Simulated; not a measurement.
**YbSe (rocksalt): from the first guess to the electronic structure**

Task: find the zero-pressure cell of YbSe (rocksalt) and describe its electrons.

Computed with an electronic-structure code (DFT PBE, scalar-relativistic, plane waves, PAW, unless a step's input says otherwise).

2 further runs of the same task are left out: 1 that didn't finish, 1 set aside as unsound or not needed.

**The experiment to reproduce.**

From a printed reference work, data compilation, original work of 1974, for a bulk crystal of YbSe: lattice constant a 5.934 ± 0.001 Å.

The results are compared with them further down.

## (1) The system as given

It takes space group Fm-3m (No. 225, cubic). The conventional cell has a = 5.886 Å, b = 5.886 Å, c = 5.886 Å, α = 90.00°, β = 90.00°, γ = 90.00°. Yb (site symmetry m-3m) is surrounded by 6 Se at 2.94 Å. Se (site symmetry m-3m) is surrounded by 6 Yb at 2.94 Å.

As a file:

```cif
data_structure
_symmetry_space_group_name_H-M 'Fm-3m'
_symmetry_Int_Tables_number 225
_cell_length_a 5.8865
_cell_length_b 5.8865
_cell_length_c 5.8865
_cell_angle_alpha 90.000
_cell_angle_beta 90.000
_cell_angle_gamma 90.000
_cell_volume 203.97
loop_
_atom_site_label
_atom_site_type_symbol
_atom_site_symmetry_multiplicity
_atom_site_Wyckoff_symbol
_atom_site_fract_x
_atom_site_fract_y
_atom_site_fract_z
_atom_site_occupancy
Yb1 Yb 4 b 0.50000 0.00000 0.00000 1
Se1 Se 4 a 0.00000 0.00000 0.00000 1
```

## (2) The first run

The input, input.yaml:

```yaml
crystal:
  lattice:
    - [0.0, 2.943245679, 2.943245679]
    - [2.943245679, 0.0, 2.943245679]
    - [2.943245679, 2.943245679, 0.0]
  atoms:
    - { symbol: Yb, position: [0.5, 0.5, 0.5] }
    - { symbol: Se, position: [0.0, 0.0, 0.0] }
basis:
  ecutwfc: 420
  ecutrho_ratio: 4
kpoints:
  mp_grid: { grid: [10, 10, 10] }
hamiltonian:
  xc: pbe
scf:
  occupations: { method: gaussian, width: 0.05 }
output:
  forces: true
  stress: true
  eigenvalues: true
```

The run is started by

```sh
dft run input.yaml --threads 2 --pin off --max-ram 2662MiB --backend cpu --events-out ev --progress --plain --runs-dir out
```

Output, cut to the lines that bear on the results:

```text
Warning: RAYON_NUM_THREADS=2 ignored (pool sized by the plan → 2); use --threads N
[...]
Pseudopotentials: kind: paw
Pseudopotential: Yb, paw, valence charge 24, recommended cutoff 420 eV (normal), Yb.paw
Pseudopotential: Se, paw, valence charge 16, recommended cutoff 420 eV (normal), Se.paw
Functional definition: PBE
[...]
Crystal: 2 atoms, lattice volume = 50.993 Å³
Basis set: ecut = 420 eV, 965 PW (Γ), exchange–correlation on 60×60×60 points (8 copies of the dense FFT grid, shifted against one another)
Bands: 24, of which v1, the nominal top of the filled ones, is band 20 counted from 1 (19 counted from 0)
Symmetry: 48 space group operations
Space group: Fm-3m (ITA 225), of the structure as read, at distance tolerance 3.7e-5 Å
k-points: 47 of 1000
[...]
SCF iter   1: F=—  HF=-19267.974138 eV  |F-HF|=—  |Δ(HF+E_count)|=         —  Δρ=9.27e-3  dr2=3.95e-2  ethr=1.77e-3  ⟨swp⟩=5.3  Hψ=4760  notcnv=0
[...]
SCF iter  10: F=-19267.960870 eV  HF=-19267.960870 eV  |F-HF|=3.95e-8  |Δ(HF+E_count)|=   9.03e-8  Δρ=9.26e-6  dr2=3.70e-8  ethr=2.50e-10  ⟨swp⟩=4.4  Hψ=5434  notcnv=0
[...]
SCF converged after 10 iterations
Free energy (F): -19267.960870 eV
[...]
E sigma→0 (E₀):  -19267.960512 eV
Entropy (-TS):   -0.000715 eV (-0.357 meV/atom)
Fermi energy:    12.507685 eV
[...]
--- Forces (eV/Å), atoms counted from 1 ---
  atom   1  Yb     0.00000000     0.00000000    -0.00000000
  atom   2  Se    -0.00000000     0.00000000    -0.00000000
[...]
--- Stress (GPa, compression-positive) ---
       -0.740992      -0.000000       0.000000
        0.000000      -0.740992      -0.000000
       -0.000000       0.000000      -0.740992
  P = ⅓ Tr σ = -0.7410 GPa (-7.410 kbar)
--- Band table (eV; the first three rows and the last of 47) ---
  k-point 0: bands = ["-39.0415", "-35.6691", "-35.6691", "-35.6623", "-35.6623", "-35.6623", "-11.4412", "-11.4412", "-11.4412", "-1.7094", "10.0585", "10.0585", "10.0585", "12.2149", "12.3041", "12.3041", "12.3041", "12.5488", "12.5488", "12.5488", "13.1663", "14.1317", "14.1317", "14.1317"]
[...]
```

Wall time 2.2 s (2 threads of Arm Neoverse V2, shared host); peak memory 0.37 GiB.

Result: volume 25.496 Å³/atom, pressure -0.74 GPa, no gap.

## (3) Volume 25.370 Å³/atom

input.yaml, as its differences from that of step 2:

```diff
@@ -2,5 +2,5 @@
   lattice:
-    - [0.0, 2.943245679, 2.943245679]
-    - [2.943245679, 0.0, 2.943245679]
-    - [2.943245679, 2.943245679, 0.0]
+    - [0.0, 2.9383911813, 2.9383911813]
+    - [2.9383911813, 0.0, 2.9383911813]
+    - [2.9383911813, 2.9383911813, 0.0]
   atoms:
```

The run is started by

```sh
dft run input.yaml --threads 2 --pin off --max-ram 2662MiB --backend cpu --events-out ev --progress --plain --runs-dir out
```

Output, cut to the lines that bear on the results:

```text
Warning: RAYON_NUM_THREADS=2 ignored (pool sized by the plan → 2); use --threads N
[...]
[... 4 set-up lines as earlier in the session ...]
[...]
Crystal: 2 atoms, lattice volume = 50.741 Å³
Basis set: ecut = 420 eV, 965 PW (Γ), exchange–correlation on 60×60×60 points (8 copies of the dense FFT grid, shifted against one another)
Bands: 24, of which v1, the nominal top of the filled ones, is band 20 counted from 1 (19 counted from 0)
[... 2 set-up lines as earlier in the session ...]
k-points: 47 of 1000
[...]
SCF iter   1: F=—  HF=-19267.974550 eV  |F-HF|=—  |Δ(HF+E_count)|=         —  Δρ=9.14e-3  dr2=3.81e-2  ethr=1.77e-3  ⟨swp⟩=5.2  Hψ=4810  notcnv=0
[...]
SCF iter  10: F=-19267.961847 eV  HF=-19267.961847 eV  |F-HF|=2.01e-8  |Δ(HF+E_count)|=   5.39e-8  Δρ=6.80e-6  dr2=1.86e-8  ethr=2.50e-10  ⟨swp⟩=4.1  Hψ=5401  notcnv=0
[...]
SCF converged after 10 iterations
Free energy (F): -19267.961847 eV
[...]
E sigma→0 (E₀):  -19267.961493 eV
Entropy (-TS):   -0.000707 eV (-0.354 meV/atom)
Fermi energy:    12.577050 eV
[...]
--- Forces (eV/Å), atoms counted from 1 ---
  atom   1  Yb     0.00000000    -0.00000000     0.00000000
  atom   2  Se    -0.00000000     0.00000000     0.00000000
[...]
--- Stress (GPa, compression-positive) ---
       -0.506154       0.000000       0.000000
        0.000000      -0.506154      -0.000000
       -0.000000      -0.000000      -0.506154
  P = ⅓ Tr σ = -0.5062 GPa (-5.062 kbar)
--- Band table (eV; the first three rows and the last of 47) ---
  k-point 0: bands = ["-38.9681", "-35.6006", "-35.6006", "-35.5937", "-35.5937", "-35.5937", "-11.3665", "-11.3665", "-11.3665", "-1.6548", "10.1287", "10.1287", "10.1287", "12.2810", "12.3710", "12.3710", "12.3710", "12.6197", "12.6197", "12.6197", "13.2664", "14.1976", "14.1976", "14.1976"]
[...]
```

Run time: 1.7 s. Hardware: 2 threads of Arm Neoverse V2, shared host; peak memory 0.37 GiB.

Result: volume 25.370 Å³/atom, pressure -0.51 GPa, metallic.

## (4) Volume 25.110 Å³/atom

input.yaml, as its differences from that of step 3:

```diff
@@ -2,5 +2,5 @@
   lattice:
-    - [0.0, 2.9383911813, 2.9383911813]
-    - [2.9383911813, 0.0, 2.9383911813]
-    - [2.9383911813, 2.9383911813, 0.0]
+    - [0.0, 2.9283077763, 2.9283077763]
+    - [2.9283077763, 0.0, 2.9283077763]
+    - [2.9283077763, 2.9283077763, 0.0]
   atoms:
```

The run is started by

```sh
dft run input.yaml --threads 2 --pin off --max-ram 2662MiB --backend cpu --events-out ev --progress --plain --runs-dir out
```

Output, cut to the lines that bear on the results:

```text
Warning: RAYON_NUM_THREADS=2 ignored (pool sized by the plan → 2); use --threads N
[...]
[... 4 set-up lines as earlier in the session ...]
[...]
Crystal: 2 atoms, lattice volume = 50.220 Å³
Basis set: ecut = 420 eV, 941 PW (Γ), exchange–correlation on 60×60×60 points (8 copies of the dense FFT grid, shifted against one another)
Bands: 24, of which v1, the nominal top of the filled ones, is band 20 counted from 1 (19 counted from 0)
[... 2 set-up lines as earlier in the session ...]
k-points: 47 of 1000
[...]
SCF iter   1: F=—  HF=-19267.974795 eV  |F-HF|=—  |Δ(HF+E_count)|=         —  Δρ=8.88e-3  dr2=3.53e-2  ethr=1.77e-3  ⟨swp⟩=5.3  Hψ=4761  notcnv=0
[...]
SCF iter   7: F=-19267.962674 eV  HF=-19267.962674 eV  |F-HF|=1.15e-8  |Δ(HF+E_count)|=   1.32e-7  Δρ=3.22e-6  dr2=3.67e-9  ethr=3.48e-11  ⟨swp⟩=5.8  Hψ=5349  notcnv=0
[...]
SCF converged after 7 iterations
Free energy (F): -19267.962674 eV
[...]
E sigma→0 (E₀):  -19267.962327 eV
Entropy (-TS):   -0.000693 eV (-0.346 meV/atom)
Fermi energy:    12.722468 eV
[...]
--- Forces (eV/Å), atoms counted from 1 ---
  atom   1  Yb     0.00000000    -0.00000000    -0.00000000
  atom   2  Se    -0.00000000     0.00000000     0.00000000
[...]
--- Stress (GPa, compression-positive) ---
       -0.000270      -0.000000       0.000000
       -0.000000      -0.000270       0.000000
       -0.000000      -0.000000      -0.000270
  P = ⅓ Tr σ = -0.0003 GPa (-0.003 kbar)
--- Band table (eV; the first three rows and the last of 47) ---
  k-point 0: bands = ["-38.8145", "-35.4567", "-35.4567", "-35.4496", "-35.4496", "-35.4496", "-11.2102", "-11.2102", "-11.2102", "-1.5402", "10.2762", "10.2762", "10.2762", "12.4194", "12.5113", "12.5113", "12.5113", "12.7683", "12.7683", "12.7683", "13.4767", "14.3356", "14.3356", "14.3356"]
[...]
```

Wall time 1.6 s (2 threads of Arm Neoverse V2, shared host); peak memory 0.36 GiB.

Read off: volume 25.110 Å³/atom, pressure 0.00 GPa, metallic.

## (5) The way to zero pressure

```
step  level      mesh  relaxed  volume (Å³/atom)  pressure (GPa)
   2    PBE  10×10×10  nothing            25.496           -0.74
   3    PBE  10×10×10  nothing            25.370           -0.51
   4    PBE  10×10×10  nothing            25.110            0.00
```

How the cell compares, before and after:

| cell as typed | before | after | change |
| --- | --- | --- | --- |
| a (Å) | 4.162 | 4.141 | -0.5 % |
| b (Å) | 4.162 | 4.141 | -0.5 % |
| c (Å) | 4.162 | 4.141 | -0.5 % |
| volume (Å³/atom) | 25.496 | 25.110 | -1.5 % |
| shortest distance (Å) | 2.943 | 2.928 | -0.5 % |
| space group | Fm-3m | Fm-3m | same |

[end of part 1 of 2]
